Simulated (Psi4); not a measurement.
# GaCl (SMILES [Cl][Ga]) at FNO-CCSD(T)/6-31G(d) (spherical functions, occ tolerance 3e-05, sweep point 4)

Aim: the energy change on altering one bond length of GaCl at FNO-CCSD(T)/6-31G* (spherical functions, occ tolerance 3e-05, sweep point 4), from 2 runs. 

The results are computed with Psi4 1.11.

6 further runs of the same task are left out: 4 that didn't finish, 2 set aside as unsound or not needed.

**Experimental background.**

Q: How long is the bond?
A: Electronic spectroscopy of the gaseous diatomic gives an equilibrium length r_e of 2.2017 Å for ⁶⁹Ga³⁵Cl in its ¹Σ ground state, as compiled in a reference work [1].

Q: What is the vibrational frequency?
A: The compiled harmonic wavenumber ω_e is 365.3 cm⁻¹ for the same isotopologue and state, also from electronic spectroscopy [1]. It is the harmonic constant, not the observed fundamental.

Q: How strong is the bond?
A: The compiled dissociation energy D₀ of ⁶⁹Ga³⁵Cl is 475 kJ/mol [1]. An older compilation gives 4.9 eV [2], which is the same within rounding. A well depth calculated without spin-orbit coupling should lie above D₀ by roughly 12 kJ/mol, about 2 from zero-point energy and 10 from the spin-orbit lowering of the separated atoms.

Q: Where does the molecule absorb in the ultraviolet?
A: Molecular absorption spectrometry of the gas uses a band at 248.2 nm [2].

Q: What are the nuclear quadrupole couplings?
A: For gallium, a compiled microwave value of e²Qq is −84.7 MHz [3]; a second compilation lists the same magnitude, without the sign, for ⁶⁹Ga [4]. It is an old value and outdated: later work gives a larger magnitude, roughly 92 MHz. For chlorine, the compiled microwave value is −20 MHz [3], also old and doubtful, since later work gives a smaller magnitude.

Sources

[1] a printed reference work, on Group 13 diatomic hydrides and halides
[2] a printed reference work, on molecular absorption spectrometry of diatomic metal halides
[3] a printed reference work, on nuclear quadrupole coupling in group III compounds
[4] a printed reference work, on nuclear quadrupole resonance data for metal compounds

The runs below aren't set against these values.

## 1. The system as given

The species is GaCl (2 atoms), meant as a singlet with charge 0. As SMILES, `[Cl][Ga]`. The shape comes from GFN2-xTB, which is rough for such elements, and wasn't checked as a minimum.

Bond lengths: Cl1–Ga2 2.169 Å.

## 2. A single-point energy at FNO-CCSD(T)/6-31G(d) (spherical functions, occ tolerance 3e-05, sweep point 4)

input.inp reads:

```
memory 1600 MB

molecule {
  0 1
  Cl     0.00000000     0.00000000     0.00000000
  Ga     0.00000000     0.00000000     4.09806007
  units au
  symmetry c1
}

set globals {
  basis 6-31G*
  puream true
  scf_type pk
  dft_radial_points 99
  dft_spherical_points 590
  num_frozen_docc 14
  occ_tolerance 3e-05
}

energy_value, wavefunction = energy("fno-ccsd(t)", return_wfn=True)
```

Command:

```console
$ psi4 -n 1 input.inp input.out
```

input.out:

```text
[...]
  Running in c1 symmetry.
[...]
  Nuclear repulsion =  128.597431711146214
[...]
  Multiplicity = 1
[...]
  Nalpha       = 24
  Nbeta        = 24
[...]
    Number of basis functions: 50
[...]
   @RHF iter   1: -2381.14850239031784   -3.34159e+00   5.04228e-02 ADIIS/DIIS
[...]
   @RHF iter  11: -2382.51844250983504   -5.00222e-12   3.41800e-09 DIIS
[...]
    Orbital Energies [Eh]
    ---------------------
    Doubly Occupied:
       1A   -378.862163     2A   -104.784819     3A    -48.238421
       4A    -42.567250     5A    -42.567250     6A    -42.566161
       7A    -10.526083     8A     -7.993501     9A     -7.991826
      10A     -7.991826    11A     -6.446604    12A     -4.534855
      13A     -4.534855    14A     -4.531866    15A     -1.226908
      16A     -1.223592    17A     -1.223592    18A     -1.220161
      19A     -1.220161    20A     -1.054542    21A     -0.551180
      22A     -0.450536    23A     -0.450536    24A     -0.349455
[...]
  @RHF Final Energy: -2382.51844250983504
   => Energetics <=
    Nuclear Repulsion Energy =            128.5974317111462142
    One-Electron Energy =               -3576.0154634865939443
    Two-Electron Energy =                1064.8995892656128035
    Total Energy =                      -2382.5184425098350403
[...]
 Multipole Moments:
 ------------------------------------------------------------------------------------
     Multipole            Electronic (a.u.)      Nuclear  (a.u.)        Total (a.u.)
 ------------------------------------------------------------------------------------
 L = 1.  Multiply by 2.5417464519 to convert [e a0] to [Debye]
 Dipole X            :         -0.0000000            0.0000000           -0.0000000
 Dipole Y            :         -0.0000000            0.0000000           -0.0000000
 Dipole Z            :          4.3142575           -3.4592921            0.8549654
 Magnitude           :                                                    0.8549654
[...]
      * MP2 total energy:                  -2382.868416882937
[...]
      * MP2 total energy:                  -2382.868416882937
[...]
      * MP3 total energy:                  -2382.859764301469
[...]
      * CCSD total energy:                 -2382.872486689454
[...]
      * CCSD(T) total energy               -2382.881177519358
[...]
```

Wall time 6 s (1 thread of AMD EPYC 7R43 (Zen 3), shared host); peak memory 0.22 GiB.

## 3. The distorted shape

clga.inp reads:

```
memory 1600 mb

molecule {
  0 1
  Cl     0.00000000     0.00000000    -2.04903004
  Ga     0.00000000     0.00000000     4.09806007
  units bohr
  symmetry c1
}

set {
  basis                6-31G*
  puream               true
  scf_type             pk
  dft_radial_points    99
  dft_spherical_points 590
  num_frozen_docc      14
  occ_tolerance        3e-05
}

result, w = energy("fno-ccsd(t)", return_wfn=True)
```

Command:

```console
$ psi4 clga.inp clga.out -n 1
```

clga.out:

```text
[...]
  Running in c1 symmetry.
[...]
  Nuclear repulsion =   85.731621071030631
[...]
  Multiplicity = 1
[...]
  Nalpha       = 24
  Nbeta        = 24
[...]
    Number of basis functions: 50
[...]
   @RHF iter   1: -2381.30702356644360   -4.13248e+00   4.88219e-02 DIIS/ADIIS
[...]
   @RHF iter  11: -2382.45541193899771    0.00000e+00   3.31565e-09 DIIS
[...]
    Orbital Energies [Eh]
    ---------------------
    Doubly Occupied:
       1A   -378.951210     2A   -104.690606     3A    -48.325680
       4A    -42.654065     5A    -42.654065     6A    -42.653762
       7A    -10.423478     8A     -7.891062     9A     -7.890082
      10A     -7.890082    11A     -6.531812    12A     -4.618655
      13A     -4.618655    14A     -4.616622    15A     -1.306735
      16A     -1.306735    17A     -1.304744    18A     -1.304744
      19A     -1.304228    20A     -0.923228    21A     -0.508384
      22A     -0.337134    23A     -0.337134    24A     -0.334357
[...]
  @RHF Final Energy: -2382.45541193899771
   => Energetics <=
    Nuclear Repulsion Energy =             85.7316210710306308
    One-Electron Energy =               -3489.6195508254413653
    Two-Electron Energy =                1021.4325178154132345
    Total Energy =                      -2382.4554119389977132
[...]
 Multipole Moments:
 ------------------------------------------------------------------------------------
     Multipole            Electronic (a.u.)      Nuclear  (a.u.)        Total (a.u.)
 ------------------------------------------------------------------------------------
 L = 1.  Multiply by 2.5417464519 to convert [e a0] to [Debye]
 Dipole X            :          0.0000000            0.0000000            0.0000000
 Dipole Y            :          0.0000000            0.0000000            0.0000000
 Dipole Z            :          9.3592517           -5.1889381            4.1703135
 Magnitude           :                                                    4.1703135
[...]
      * MP2 total energy:                  -2382.792381098823
[...]
      * MP2 total energy:                  -2382.792381098823
[...]
      * MP3 total energy:                  -2382.784654836293
[...]
      * CCSD total energy:                 -2382.799194224210
[...]
      * CCSD(T) total energy               -2382.807732354227
[...]
```

It took 6.6 s on 1 thread of AMD EPYC 7R43 (Zen 3), shared host; peak memory 0.21 GiB.

## 4. Summary of results

At FNO-CCSD(T)/6-31G* (spherical functions, occ tolerance 3e-05, sweep point 4), 14 core orbitals frozen:

| quantity | value |
| --- | --- |
| first shape: total energy | -2382.88118 Eh |
| first shape: HOMO energy (Hartree–Fock orbitals) | -9.51 eV |
| first shape: LUMO energy (Hartree–Fock orbitals) | 0.86 eV |
| first shape: HOMO–LUMO gap (Hartree–Fock orbitals) | 10.37 eV |
| first shape: correlation energy (14 core orbitals frozen) | -362.7 mEh |
| first shape: (T) correction | -8.69 mEh |
| first shape: T1 diagnostic | 0.013 |
| distorted shape: total energy | -2382.80773 Eh |
| distorted shape: HOMO energy (Hartree–Fock orbitals) | -9.10 eV |
| distorted shape: LUMO energy (Hartree–Fock orbitals) | -0.70 eV |
| distorted shape: HOMO–LUMO gap (Hartree–Fock orbitals) | 8.40 eV |
| distorted shape: correlation energy (14 core orbitals frozen) | -352.3 mEh |
| distorted shape: (T) correction | -8.54 mEh |
| distorted shape: T1 diagnostic | 0.021 |
| energy change with the Cl1–Ga2 bond stretched from 2.169 to 3.253 Å | 1.999 eV |

With the Cl1–Ga2 bond stretched from 2.169 to 3.253 Å the energy rises by 2.00 eV (46 kcal/mol). The first shape isn't relaxed at this level, so the change isn't measured from a minimum. The triples (first shape) make up 2.4 % of the correlation energy. The T1 diagnostic (distorted shape) of 0.021 is above the customary mark for such species, so a single reference may not serve. The triples (distorted shape) make up 2.4 % of the correlation energy.
